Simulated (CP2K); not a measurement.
# SOF2 (thionyl fluoride): PM3

What is the vertical singlet–triplet gap of SOF2 (thionyl fluoride) at PM3? 

The results are computed with CP2K 2026.2.

5 further runs of the same task are left out: 2 that didn't finish, 3 set aside as unsound or not needed.

**What is known from experiment.**

Rotational spectroscopy of the gas gives, in the A-reduction, $A = 8614.8$ MHz, $B = 8356.95$ MHz and $C = 4952.94$ MHz, as compiled in a reference work [4]. These constants include vibrational averaging, which usually leaves them a few tenths of a percent below those of the static equilibrium structure. That difference far exceeds the last digits quoted, so a calculation without vibrational corrections should not be judged by them.

The molecule is pyramidal, with sulfur at the apex. Compiled bond lengths are $141.2$ pm for S–O [1] and $1.585 \pm 0.005$ Å for S–F [2]. The F–S–O angle is $106.8^\circ$ [1] and the F–S–F angle $92.8 \pm 1^\circ$ [2]. A rigid molecule built from these four values, with the most abundant isotopes, reproduces the three rotational constants to roughly $0.1\,\%$. This shows that the figures are mutually consistent, but not that they are independent.

The total dipole moment is $1.63$ D, also a compiled value [3]. By symmetry it lies in the mirror plane that contains the S–O bond.

The F 1s binding energy depends most on an outside calibration. Gas-phase photoelectron spectroscopy with Mg K$\alpha$ radiation puts it at $693.6$ eV, on a scale where F 1s of CHF$_3$ lies at $694.4$ eV [5]. Any revision of that reference moves the value equally. A Hartree–Fock orbital energy omits the relaxation around the core hole and so overestimates the binding energy.

Sources

[1] a printed reference work, on bond angles and electron pair repulsion in molecules
[2] a printed reference work, on bond lengths and angles of inorganic molecules
[3] a printed reference work, on dielectric and dipole properties of inorganic substances
[4] a printed reference work, on rotational and centrifugal distortion constants of asymmetric rotors
[5] a printed reference work, on fluorine core-level binding energies from photoelectron spectroscopy

The runs below aren't set against these values.

### Step 1. Starting point

SOF2: 4 atoms, total charge 0, spin state singlet. SMILES: `O=S(F)F`. The coordinates come from a PBE0-D4/def2-TZVP relaxation.

Bond lengths: O1–S2 1.419 Å, S2–F3 1.588 Å, S2–F4 1.588 Å. Angles: O1–S2–F3 106.5°, O1–S2–F4 106.4°, F3–S2–F4 93.0°.

### Step 2. The energy at PM3

File molecule.xyz:

```xyz
4

O      0.932400     0.066600    -1.017800
S     -0.151300    -0.426200    -0.245700
F     -1.124400     0.804200     0.000400
F      0.343300    -0.444600     1.263100
```

File qs.inp:

```
&GLOBAL
 PROJECT_NAME qs
 RUN_TYPE ENERGY
 PRINT_LEVEL MEDIUM
&END

&FORCE_EVAL
 METHOD QS
 &DFT
  CHARGE 0
  MULTIPLICITY 1
  &QS
   METHOD PM3
   EPS_DEFAULT 1.0E-10
   &SE
    &COULOMB
     CUTOFF [angstrom] 50
     RC_RANGE [angstrom] 0
    &END
    &EXCHANGE
     CUTOFF [angstrom] 50
     RC_RANGE [angstrom] 0
    &END
   &END
  &END
  &POISSON
   PERIODIC NONE
   POISSON_SOLVER ANALYTIC
  &END
  &SCF
   SCF_GUESS ATOMIC
   EPS_SCF 1.0E-06
   MAX_SCF 150
   ADDED_MOS 4
   &DIAGONALIZATION
    ALGORITHM STANDARD
   &END
   &MIXING
    METHOD DIRECT_P_MIXING
    ALPHA 0.4
   &END
  &END
  &PRINT
   &MOMENTS
    PERIODIC F
    REFERENCE COM
    MAX_MOMENT 1
   &END
   &MO ON
    ENERGIES T
    OCCUPATION_NUMBERS T
    NDIGITS 6
    &EACH
     QS_SCF 0
    &END
    ADD_LAST NUMERIC
   &END
   &HIRSHFELD OFF
   &END
  &END
 &END
 &SUBSYS
  &CELL
   ABC [angstrom] 10.1 9.2 10.3
   PERIODIC NONE
  &END
  &TOPOLOGY
   COORD_FILE_NAME molecule.xyz
   COORD_FILE_FORMAT XYZ
   &CENTER_COORDINATES
   &END
  &END
 &END
&END
```

Command:

```sh
$ OMP_NUM_THREADS=1 cp2k.psmp -i qs.inp > qs.out 2>&1
```

The program printed, shortened:

```text
CP2K| version string:                                       CP2K version 2026.2
[...]
 GLOBAL| Method name                                                        CP2K
[...]
 GLOBAL| Run type                                                         ENERGY
[...]
 *** WARNING in qs_environment.F:2210 :: More added MOs requested than     ***
 *** available. The full set of unoccupied MOs will be used. Use           ***
 *** 'ADDED_MOS -1' to always use all available MOs and to get rid of this ***
[...]
                             - Atoms:                                          4
[...]
                             - Spherical basis functions:                     16
[...]
 Number of electrons:                                                         26
[...]
     1 P_Mix/Diag. 0.40E+00    0.0     0.88761067       -47.1209823236 -4.71E+01
[...]
    17 DIIS/Diag.  0.10E-06    0.0     0.00000028       -50.0096557511 -6.54E-12
  *** SCF run converged in    17 steps ***
  Core-core repulsion energy [eV]:                           1568.29408817175545
  Core Hamiltonian energy [eV]:                             -2337.28661844972657
  Two-electron integral energy [eV]:                        -1183.67881779931508
  Electronic energy [eV]:                                   -2929.12602734938400
  Total energy [eV]:                                        -1360.83193917762856
  Atomic reference energy [eV]:                              1354.93067850149100
  Heat of formation [kcal/mol]:                              -136.08631487267252
[...]
 SE_DIPOLE| Moment [Debye]          1.90448897       2.07594646      -0.15993486
 SE_DIPOLE| Derivative [a.u.]       0.00000000       0.00000000       0.00000000
 ENERGY| Total FORCE_EVAL ( QS ) energy [hartree]            -50.009655751107658
[...]
```

It took 0.2 s on 1 thread of Arm Neoverse V2, shared host.

### Step 3. The triplet, same level

molecule.xyz is that of step 2.

File job.inp:

```
&GLOBAL
    PROJECT job
    RUN_TYPE ENERGY
    PRINT_LEVEL MEDIUM
&END GLOBAL

&FORCE_EVAL
    METHOD QS
    &DFT
        CHARGE 0
        MULTIPLICITY 3
        UKS T
        &QS
            METHOD PM3
            EPS_DEFAULT 1.0E-10
            &SE
                &COULOMB
                    CUTOFF [angstrom] 50
                    RC_RANGE [angstrom] 0
                &END COULOMB
                &EXCHANGE
                    CUTOFF [angstrom] 50
                    RC_RANGE [angstrom] 0
                &END EXCHANGE
            &END SE
        &END QS
        &POISSON
            PERIODIC NONE
            POISSON_SOLVER ANALYTIC
        &END POISSON
        &SCF
            SCF_GUESS ATOMIC
            EPS_SCF 1.0E-06
            MAX_SCF 150
            ADDED_MOS 4
            &DIAGONALIZATION
                ALGORITHM STANDARD
            &END DIAGONALIZATION
            &MIXING
                METHOD DIRECT_P_MIXING
                ALPHA 0.4
            &END MIXING
        &END SCF
        &PRINT
            &MOMENTS
                PERIODIC F
                REFERENCE COM
                MAX_MOMENT 1
            &END MOMENTS
            &MO ON
                ENERGIES T
                OCCUPATION_NUMBERS T
                NDIGITS 6
                &EACH
                    QS_SCF 0
                &END EACH
                ADD_LAST NUMERIC
            &END MO
            &HIRSHFELD OFF
            &END HIRSHFELD
        &END PRINT
    &END DFT
    &SUBSYS
        &CELL
            ABC [angstrom] 10.1 9.2 10.3
            PERIODIC NONE
        &END CELL
        &TOPOLOGY
            COORD_FILE_NAME molecule.xyz
            COORD_FILE_FORMAT XYZ
            &CENTER_COORDINATES
            &END CENTER_COORDINATES
        &END TOPOLOGY
    &END SUBSYS
&END FORCE_EVAL
```

Command:

```sh
$ OMP_NUM_THREADS=1 cp2k.psmp job.inp > job.out
```

The program printed, shortened:

```text
CP2K| version string:                                       CP2K version 2026.2
[...]
 GLOBAL| Method name                                                        CP2K
[...]
 GLOBAL| Run type                                                         ENERGY
[...]
 *** WARNING in qs_environment.F:2210 :: More added MOs requested than     ***
 *** available. The full set of unoccupied MOs will be used. Use           ***
 *** 'ADDED_MOS -1' to always use all available MOs and to get rid of this ***
[...]
                             - Atoms:                                          4
[...]
                             - Spherical basis functions:                     16
[...]
 Number of electrons:                                                         14
[...]
     1 P_Mix/Diag. 0.40E+00    0.0     0.46220112       -47.1209823236 -4.71E+01
[...]
   110 DIIS/Diag.  0.37E-07    0.0     0.00000015       -49.8929908696  1.10E-08
  *** SCF run converged in   110 steps ***
  Core-core repulsion energy [eV]:                           1568.29408817175545
  Core Hamiltonian energy [eV]:                             -2330.88172213751432
  Two-electron integral energy [eV]:                        -1190.13938467879098
  Electronic energy [eV]:                                   -2925.95141447691003
  Total energy [eV]:                                        -1357.65732630515436
  Atomic reference energy [eV]:                              1354.93067850149100
  Heat of formation [kcal/mol]:                               -62.87799707893608
[...]
 SE_DIPOLE| Moment [Debye]          1.45895973       3.17213498       1.44233384
 SE_DIPOLE| Derivative [a.u.]       0.00000000       0.00000000       0.00000000
 ENERGY| Total FORCE_EVAL ( QS ) energy [hartree]            -49.892990869629777
[...]
```

Wall time 0.34 s (1 thread of Arm Neoverse V2, shared host).

### Step 4. Summary of results

At PM3:

| quantity | value |
| --- | --- |
| singlet: total energy | -50.00966 Eh |
| singlet: dipole moment | 2.82 D |
| singlet: HOMO energy | -10.74 eV |
| singlet: LUMO energy | -0.24 eV |
| singlet: HOMO–LUMO gap | 10.50 eV |
| singlet: heat of formation | -136.1 kcal/mol |
| triplet: total energy | -49.89299 Eh |
| triplet: dipole moment | 3.78 D |
| triplet: HOMO energy (highest over α and β) | -7.55 eV |
| triplet: LUMO energy (lowest over α and β) | -3.34 eV |
| triplet: heat of formation | -62.9 kcal/mol |
| vertical energy of the triplet above the singlet | 3.175 eV |

In words: At this shape the triplet lies 3.17 eV (306 kJ/mol) above the singlet.
